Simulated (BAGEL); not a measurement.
**AsH3 (SMILES [AsH3]), step by step**

Aim: a single-point energy (HF/6-31G*), then a single-point energy (NEVPT2(2,2)/6-31G*), then the energy (CASPT2(2,2)/6-31G*) of AsH3. 

The results are computed with BAGEL 1.2.2.

1 further run of the same task is left out (set aside as unsound or not needed).

**Experimental background.**

The values below, all compiled in reference works, refer to gaseous AsH₃ unless AsD₃ is named. The equilibrium As–H distance from microwave and infrared spectroscopy is 1.511 Å, with an equilibrium H–As–H angle of 92.1° [7]; this geometry is the direct counterpart of an optimised structure. Other compiled distances are 152 pm [6] and 1.5192 ± 0.002 Å, the latter being the lower end of a reported range [5]. Other values for the angle are 91.8° [8] and 91.6° [9]. A rotational constant of 3.723 cm⁻¹ is also listed [15], but it is an old value and lies below the usual B₀, near 3.75 cm⁻¹. The dipole moment is given as 0.22 D [13], which agrees with the usual value, and as 0.20 D [14], which is slightly low. The ⁷⁵As quadrupole coupling constant e²Qq is −160.1 ± 0.4 MHz in AsH₃ and −165.9 ± 0.4 MHz in AsD₃ [13]. Both are old values, and later work on AsH₃ gives a magnitude larger by roughly 2 to 3 MHz, well outside the quoted uncertainty.

The fundamentals of AsH₃ are listed as ν₁ = 2116, ν₂ = 905, ν₃ = 2123 and ν₄ = 1003 cm⁻¹ [13]. A second set, from infrared and Raman spectra of the gas, has ν₁ = 2122, ν₂ = 906 and ν₄ = 1005 cm⁻¹ [12]. For ν₁ the lower value is the closer to modern work, while both values of ν₄ are a few cm⁻¹ too high. For AsD₃ the fundamentals are ν₁ = 1523, ν₂ = 660, ν₃ = 1529 and ν₄ = 714 cm⁻¹ [13]. Anharmonicity matters most for the stretches: harmonic frequencies should lie above the observed ones by roughly 90 cm⁻¹ in AsH₃ and by about half as much in AsD₃. Ultraviolet photoelectron spectroscopy gives two sets of energies for ionisation from the 2a₁ orbital, which leaves the ion in its ²A₁ state. The adiabatic values are 9.89 ± 0.01 and 10.06 ± 0.03 eV, and the vertical ones 10.51 ± 0.01 and 10.58 ± 0.02 eV [11]. The adiabatic pair thus differs by 0.17 eV, far more than the stated uncertainties. For the ²E ion state the adiabatic and vertical energies are 11.9 ± 0.1 and 12.9 ± 0.1 eV [11]. The ultraviolet absorption of the neutral molecule has a maximum at 183 nm [10]. The enthalpy of formation from the elements at 298 K is 15.88 kcal/mol [1], also given as 15.9 kcal/mol [2]; at 0 K it is 17.70 kcal/mol [3]. The standard molar entropy at 298.15 K is 222.78 J/(mol K) [4]. The dissociation energy of the H₂As–H bond is listed as 319.2 kJ/mol [10], which is best read as a bond enthalpy near room temperature. A static well depth would be higher by roughly 20 kJ/mol, mainly because zero-point energy is lost when the bond breaks.

Sources

[1] a printed reference work, on standard thermochemical properties of inorganic compounds
[2] a printed reference work, on standard thermodynamic properties of elements and inorganic compounds
[3] a printed reference work, on standard thermochemical data for arsenic and barium compounds
[4] a printed reference work, on thermodynamic functions of common elements and compounds
[5] a printed reference work, on bonding and structure of organoarsenic and organoantimony compounds
[6] a printed reference work, on bonding and hybridisation in main-group hydrides
[7] a printed reference work, on gas-phase structures of small inorganic molecules
[8] a printed reference work, on bond lengths and angles of gas-phase molecules
[9] a printed reference work, on XH stretching frequencies of simple hydrides
[10] a printed reference work, on structure and properties of AH3 type molecules
[11] a printed reference work, on ultraviolet photoelectron ionization energies of small molecules
[12] a printed reference work, on spectroscopy and analysis of organoarsenic and related compounds
[13] a printed reference work, on properties of arsenic, antimony and bismuth trihydrides
[14] a printed reference work, on dipole moments and liquid properties of inorganic substances
[15] a printed reference work, on rotational constants and geometries of four-atomic molecules

The runs below aren't set against these values.

## (1) The molecule

The species is AsH3 (4 atoms), meant as a singlet with charge 0. SMILES: `[AsH3]`. The As1–H2 distance was set to 2.435 Å, away from the relaxed value. At this shape a bond of the SMILES string is far longer than usual.

Bond lengths: As1–H3 1.522 Å, As1–H4 1.522 Å. Angles: H3–As1–H4 92.0°.

## (2) A single-point energy at HF/6-31G(d) (density fitting with svp-jkfit, spherical functions) (run 1)

File input.json:

```json
{ "bagel": [

{
  "title": "molecule",
  "basis": "6-31gs.json",
  "df_basis": "svp-jkfit",
  "geometry": [
    { "atom": "As", "xyz": [    -1.04921563,     0.75963211,    -2.24734168 ] },
    { "atom": "H", "xyz": [     0.66121517,     1.19109438,     2.00197586 ] },
    { "atom": "H", "xyz": [    -2.65964023,    -1.49500013,    -1.47803417 ] },
    { "atom": "H", "xyz": [     1.12340250,    -0.94131038,    -3.05708932 ] }
  ]
},

{
  "title": "hf"
},

{
  "title": "print",
  "file": "orbitals.molden",
  "orbitals": true
}

]}
```

The basis set 6-31G* is read from a file made from the Basis Set Exchange's data (not shown).

Command:

```sh
$ BAGEL_NUM_THREADS=1 BAGEL input.json > input.out
```

Output:

```text
* using 1 threads per process

  ===============================================================
  ===============================================================

  *** Geometry ***

  { "atom" : "As", "xyz" : [     -1.049216,      0.759632,     -2.247342 ] },
  { "atom" : "H", "xyz" : [      0.661215,      1.191094,      2.001976 ] },
  { "atom" : "H", "xyz" : [     -2.659640,     -1.495000,     -1.478034 ] },
  { "atom" : "H", "xyz" : [      1.123403,     -0.941310,     -3.057089 ] },

  Number of auxiliary basis functions:      320

  Since a DF basis is specified, we compute 2- and 3-index integrals:
    o Being stored without compression. Storage requirement is 0.004 GB

  Number of basis functions:       38
  Number of electrons      :       36

    * METHOD: MOLECULE                             0.07

  *** RHF ***

  === Nuclear Repulsion ===
    30.7291915506

      * DIIS with orbital gradients will be used.

  === RHF iteration (6-31gs.json) ===
      0      -2235.50005253          0.01053734           0.01
      1      -2235.52041685          0.00470724           0.01
      2      -2235.52333959          0.00156780           0.01
      3      -2235.52386740          0.00027501           0.01
      4      -2235.52390169          0.00008586           0.01
      5      -2235.52390678          0.00002743           0.01
      6      -2235.52390724          0.00000851           0.01
      7      -2235.52390729          0.00000186           0.01
      8      -2235.52390729          0.00000028           0.01
      9      -2235.52390729          0.00000007           0.01
     10      -2235.52390729          0.00000003           0.01
     11      -2235.52390729          0.00000001           0.01
    * SCF iteration converged.

    * Permanent dipole moment:
           (    0.192957,     0.287974,     0.563225) a.u.

    * METHOD: HF                                   0.17

    * METHOD: PRINT                                0.00

  ===============================================================
```

Run time: 0.4 s. Hardware: 1 thread of INTEL XEON PLATINUM 8581C at 2.30GHz (Emerald Rapids), shared host; peak memory 0.15 GiB.

## (3) The energy at NEVPT2(2,2)/6-31G(d) (density fitting with svp-jkfit, spherical functions) (run 2)

File job.json:

```json
{ "bagel" : [

{
  "title" : "molecule",
  "basis" : "6-31gs.json",
  "df_basis" : "svp-jkfit",
  "geometry" : [
    { "atom" : "As", "xyz" : [ -1.04921563,  0.75963211, -2.24734168 ] },
    { "atom" : "H", "xyz" : [  0.66121517,  1.19109438,  2.00197586 ] },
    { "atom" : "H", "xyz" : [ -2.65964023, -1.49500013, -1.47803417 ] },
    { "atom" : "H", "xyz" : [  1.12340250, -0.94131038, -3.05708932 ] }
  ]
},
{ "title" : "hf" },
{ "title" : "nevpt2", "nstate" : 1, "nact" : 2, "nclosed" : 17, "active" : [18, 19], "maxiter" : 200, "natocc" : "true", "ncore" : 9 },
{ "title" : "print", "file" : "orbitals.molden", "orbitals" : "true" }

]}
```

The basis set 6-31G* is read from a file made from the Basis Set Exchange's data (not shown).

Command:

```sh
$ BAGEL_NUM_THREADS=1 BAGEL job.json > job.out
```

Output:

```text
* using 1 threads per process

  ===============================================================
  ===============================================================

  *** Geometry ***

  { "atom" : "As", "xyz" : [     -1.049216,      0.759632,     -2.247342 ] },
  { "atom" : "H", "xyz" : [      0.661215,      1.191094,      2.001976 ] },
  { "atom" : "H", "xyz" : [     -2.659640,     -1.495000,     -1.478034 ] },
  { "atom" : "H", "xyz" : [      1.123403,     -0.941310,     -3.057089 ] },

  Number of auxiliary basis functions:      320

  Since a DF basis is specified, we compute 2- and 3-index integrals:
    o Being stored without compression. Storage requirement is 0.004 GB

  Number of basis functions:       38
  Number of electrons      :       36

    * METHOD: MOLECULE                             0.06

  *** RHF ***

  === Nuclear Repulsion ===
    30.7291915506

      * DIIS with orbital gradients will be used.

  === RHF iteration (6-31gs.json) ===
      0      -2235.50005253          0.01053734           0.01
      1      -2235.52041685          0.00470724           0.01
      2      -2235.52333959          0.00156780           0.01
      3      -2235.52386740          0.00027501           0.01
      4      -2235.52390169          0.00008586           0.01
      5      -2235.52390678          0.00002743           0.01
      6      -2235.52390724          0.00000851           0.01
      7      -2235.52390729          0.00000186           0.01
      8      -2235.52390729          0.00000028           0.01
      9      -2235.52390729          0.00000007           0.01
     10      -2235.52390729          0.00000003           0.01
     11      -2235.52390729          0.00000001           0.01
    * SCF iteration converged.

    * Permanent dipole moment:
           (    0.192957,     0.287974,     0.563225) a.u.

    * METHOD: HF                                   0.18

    * freezing 9 orbitals
  ---------------------------
      CASSCF calculation
  ---------------------------

    ==== Active orbitals : =====
         Orbital 18
         Orbital 19
    ============================

    * nstate   :      1
    * nclosed  :     17
    * nact     :      2
    * nvirt    :     19
  === CASSCF iteration (6-31gs.json) ===

    * Using the second-order algorithm

      0  0     -2235.55524512     6.68e-03      0.00

      1  0     -2235.57114165     2.35e-03      0.04

      2  0     -2235.57222283     4.33e-04      0.04

      3  0     -2235.57225278     1.25e-04      0.04

      4  0     -2235.57225442     3.20e-05      0.04

      5  0     -2235.57225452     8.03e-06      0.05

      6  0     -2235.57225453     2.00e-06      0.04

      7  0     -2235.57225453     5.00e-07      0.04

      8  0     -2235.57225453     1.25e-07      0.04

      9  0     -2235.57225453     3.10e-08      0.04

     10  0     -2235.57225453     7.71e-09      0.03

    * Second-order optimization converged. *

     guess   0:   closed 1.                   open ..

  === FCI iteration ===

      0  0     -2235.51986155     7.22e-02      0.00
      1  0     -2235.57195194     5.21e-03      0.00
      2  0 *   -2235.57225453     7.46e-16      0.00

     * ci vector, state   0, <S^2> = 0.0000
       2.     0.9399850981
       .2    -0.3412154968

  === DF-NEVPT2 calculation ===

    * 3-index integral transformation done
    * assembly done

      NEVPT2 correlation energy:   -0.2408018901      0.01

          (+0)     -0.2099145988
          (+0)'    -0.0083904048
          (+1)     -0.0056402184
          (+1)'    -0.0000000000
          (+2)     -0.0004576070
          (-1)     -0.0155491950
          (-1)'     0.0000000000
          (-2)     -0.0008498663

      NEVPT2 total energy:       -2235.8130564211

    * METHOD: NEVPT2                               0.45

    * METHOD: PRINT                                0.00

  ===============================================================
```

Wall time 0.82 s (1 thread of INTEL XEON PLATINUM 8581C at 2.30GHz (Emerald Rapids), shared host); peak memory 0.15 GiB.

## (4) A single-point energy at CASPT2(2,2)/6-31G(d) (density fitting with svp-jkfit, spherical functions) (run 3)

Changes to input.json since step 2:

```diff
@@ -6,2 +6,3 @@
   "df_basis": "svp-jkfit",
+  "angstrom": "false",
   "geometry": [
@@ -14,11 +15,9 @@
 
-{
-  "title": "hf"
-},
+{ "title": "hf" },
 
-{
-  "title": "print",
-  "file": "orbitals.molden",
-  "orbitals": true
-}
+{ "title": "casscf", "nstate": 1, "nact": 2, "nclosed": 17, "active": [18, 19], "maxiter": 200, "natocc": "true" },
+
+{ "title": "print", "file": "orbitals.molden", "orbitals": "true" },
+
+{ "title": "smith", "method": "caspt2", "ms": "true", "xms": "true", "sssr": "true", "shift": 0.2, "shift_imag": "true", "ncore": 9 }
```

The basis set 6-31G* is read from a file made from the Basis Set Exchange's data (not shown).

Command:

```sh
$ BAGEL_NUM_THREADS=1 BAGEL input.json > input.out
```

Output:

```text
* using 1 threads per process

  ===============================================================
  ===============================================================

  *** Geometry ***

  { "atom" : "As", "xyz" : [     -1.049216,      0.759632,     -2.247342 ] },
  { "atom" : "H", "xyz" : [      0.661215,      1.191094,      2.001976 ] },
  { "atom" : "H", "xyz" : [     -2.659640,     -1.495000,     -1.478034 ] },
  { "atom" : "H", "xyz" : [      1.123403,     -0.941310,     -3.057089 ] },

  Number of auxiliary basis functions:      320

  Since a DF basis is specified, we compute 2- and 3-index integrals:
    o Being stored without compression. Storage requirement is 0.004 GB

  Number of basis functions:       38
  Number of electrons      :       36

    * METHOD: MOLECULE                             0.06

  *** RHF ***

  === Nuclear Repulsion ===
    30.7291915506

      * DIIS with orbital gradients will be used.

[... 6 lines left out ...]
    * SCF iteration converged.
[... 1 line left out ...]
    * Permanent dipole moment:
[... 27 lines left out ...]
    * Second-order optimization converged. *
[... 9 lines left out ...]
     * ci vector, state   0, <S^2> = 0.0000
[... 16 lines left out ...]
    * Zeroth order energy : state  0       -0.5655528265

    * CASPT2 iteration is performed using orthogonal basis

      -------------------------------------------  CASPT2 iteration  ---------------------------------------------------
       #      aibj      arbs      arbi      airj      risj      airs      arst      rist         Etot      error   time
      ------------------------------------------------------------------------------------------------------------------

       0  -0.20929  -0.00110  -0.01616  -0.00595  -0.00066  -0.00773  -0.00000   0.00000   -0.2409009  0.0011716   0.01
       1  -0.20931  -0.00110  -0.01618  -0.00598  -0.00068  -0.00783  -0.00000  -0.00000   -0.2410825  0.0001832   0.00
       2  -0.20931  -0.00110  -0.01618  -0.00598  -0.00068  -0.00784  -0.00000  -0.00000   -0.2410872  0.0000264   0.00
       3  -0.20931  -0.00110  -0.01618  -0.00598  -0.00068  -0.00784  -0.00000  -0.00000   -0.2410873  0.0000043   0.01
       4  -0.20931  -0.00110  -0.01618  -0.00598  -0.00068  -0.00784   0.00000  -0.00000   -0.2410873  0.0000005   0.00

      ------------------------------------------------------------------------------------------------------------------

    * CASPT2 energy : state  0    -2235.8144660384
        w/o shift correction      -2235.8133418230
        reference weight              0.9424177183

    * METHOD: SMITH                                0.04

  ===============================================================
```

Wall time 0.87 s (1 thread of INTEL XEON PLATINUM 8581C at 2.30GHz (Emerald Rapids), shared host); peak memory 0.15 GiB.

## (5) What came out

```
                               quantity           value
         run 1, HF/6-31G*: total energy  -2235.52391 Eh
        run 1, HF/6-31G*: dipole moment          1.68 D
          run 1, HF/6-31G*: HOMO energy        -9.47 eV
          run 1, HF/6-31G*: LUMO energy         0.47 eV
        run 1, HF/6-31G*: HOMO–LUMO gap         9.95 eV
run 2, NEVPT2(2,2)/6-31G*: total energy  -2235.81306 Eh
run 3, CASPT2(2,2)/6-31G*: total energy  -2235.81447 Eh
```

**Reading.** One bond (run 1, HF/6-31G*) is far stretched, which a spin-restricted single reference describes badly; a broken-symmetry solution may lie lower.
